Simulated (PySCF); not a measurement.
**SiH (SMILES [SiH]): UPBE/def2-TZVPPD**

What is the vertical doublet–quartet gap of SiH at UPBE/def2-TZVPPD? 

The results are computed with PySCF 2.14.0.

11 further runs of the same task are left out: 1 that didn't finish, 10 set aside as unsound or not needed. Runs told in other sessions of the task aren't counted.

**Experimental background.**

Silylidyne, SiH: measured properties of the free radical

All values refer to the gas-phase diatomic molecule and, apart from the plasma measurement, describe its ground state. All are taken from reference works.

Electronic spectroscopy gives the rotational constant of the X ²Π state, B_e = 7.500 cm⁻¹ [5]. For ²⁸SiH this constant corresponds to the compiled bond lengths, which are 1.520 Å [2] and 1.521 Å [3].

For the vibration, molecular spectroscopy gives a harmonic wavenumber ω_e of 2045 cm⁻¹ for ²⁸SiH [4], while another compilation has 2041.8 cm⁻¹ [2]. Both are harmonic constants, so they compare directly with a calculated harmonic frequency and not with an anharmonic fundamental.

Laser-induced fluorescence detects the radical in silane or disilane plasmas, where it is excited from X ²Π to A ²Δ at 413 nm [6]. This corresponds to a photon energy of about 3.0 eV.

The compiled dissociation energy D₀ is 3.06 eV [4]. It is counted from the lowest vibrational level, so a well depth calculated without zero-point energy should be larger by roughly 0.13 eV, which far exceeds the last digit quoted.

Compiled thermochemical data give an enthalpy of formation from the elements of 376.6 ± 8.4 kJ/mol at 298 K [1]. That uncertainty, nearly 0.1 eV, limits how closely the value can test a calculated energy.

Sources

[1] a printed reference work, on enthalpies of formation of free radicals
[2] a printed reference work, on ab initio calculations of small molecule properties
[3] a printed reference work, on bond force constants and lengths of diatomic molecules
[4] a printed reference work, on spectroscopic constants of diatomic molecules
[5] a printed reference work, on spectroscopic constants of diatomic molecules
[6] a printed reference work, on laser-induced fluorescence detection of plasma species

This is context; the session makes no direct comparison.

### 1 The structure to begin with

SiH: 2 atoms, total charge 0, spin state doublet. As SMILES, `[SiH]`. The shape is that of a GFN2-xTB optimisation.

Bond lengths: Si1–H2 1.517 Å.

### 2 A single-point energy at UPBE/def2-TZVPPD

File job.py:

```python
from pyscf import gto, dft

mol = gto.M(
    atom='''
Si     0.000000     0.000000     0.000000
H      0.000000     0.000000     2.865883
''',
    unit='bohr',
    verbose=3,
    max_memory=1860,
    spin=1,
    basis='def2-tzvppd',
)

ks = dft.UKS(mol, xc='pbe')
ks.grids.level = 5
ks.conv_tol = 1e-10
ks.kernel()
if not ks.converged:
    ks = ks.newton().run(ks.mo_coeff, ks.mo_occ)

e_tot = ks.e_tot
print('Final energy', e_tot)
```

Started as:

```sh
$ OMP_NUM_THREADS=1 python job.py
```

Log:

```text
WARN: HOMO -0.13832120464913 >= LUMO -0.138321204649131

converged SCF energy = -289.837206498217  <S^2> = 0.75546257  2S+1 = 2.0054551
Final energy -289.8372064982173
```

Wall time 4.5 s (1 thread of Arm Neoverse V2, shared host); peak memory 0.31 GiB.

### 3 The quartet, same level

File run.py:

```python
from pyscf import gto, dft

mol = gto.M(
    atom='''
Si   0.000000   0.000000   0.000000
H    0.000000   0.000000   1.516560
''',
    max_memory=1860,
    basis='def2-tzvppd',
    verbose=3,
    spin=3,
)

myscf = dft.UKS(mol, xc='pbe')
myscf.conv_tol = 1e-10
myscf.grids.level = 5
myscf.kernel()
if not myscf.converged:
    myscf = myscf.newton().run(myscf.mo_coeff, myscf.mo_occ)

e_tot = myscf.e_tot
print('E = %.10f Eh' % e_tot)
```

Started as:

```sh
$ OMP_NUM_THREADS=1 python run.py
```

Log:

```text
WARN: HOMO -0.138321204199428 >= LUMO -0.255233855908408

WARN: HOMO -0.192903255888706 >= LUMO -0.235393101274701

WARN: HOMO -0.17875250749798 >= LUMO -0.216671809716255

WARN: HOMO -0.178966132402868 >= LUMO -0.213582944355258

WARN: HOMO -0.178648914902496 >= LUMO -0.212142032308522

WARN: HOMO -0.17870649077583 >= LUMO -0.212243067872116

WARN: HOMO -0.178801985032847 >= LUMO -0.212280940418166

WARN: HOMO -0.178775127003101 >= LUMO -0.212246516983425

WARN: HOMO -0.17878167844643 >= LUMO -0.212254751151134

WARN: HOMO -0.178781523625503 >= LUMO -0.212254747440234

WARN: HOMO -0.178781512566256 >= LUMO -0.212254694725926

converged SCF energy = -289.778263584507  <S^2> = 3.7508632  2S+1 = 4.0004316
E = -289.7782635845 Eh
```

Run time: 4.5 s. Hardware: 1 thread of Arm Neoverse V2, shared host; peak memory 0.31 GiB.

### 4 Outcome

Level: UPBE/def2-TZVPPD.

| quantity | value |
| --- | --- |
| doublet: total energy | -289.83721 Eh |
| doublet: dipole moment | 0.13 D |
| doublet: HOMO energy (highest over α and β) | -4.50 eV |
| doublet: LUMO energy (lowest over α and β) | -4.20 eV |
| doublet: ⟨S²⟩ | 0.755 |
| quartet: total energy | -289.77826 Eh |
| quartet: dipole moment | 0.03 D |
| quartet: HOMO energy (highest over α and β) | -4.86 eV |
| quartet: ⟨S²⟩ | 3.751 |
| vertical energy of the quartet above the doublet | 1.604 eV |

**Reading.** At this shape the quartet lies 1.60 eV (155 kJ/mol) above the doublet.
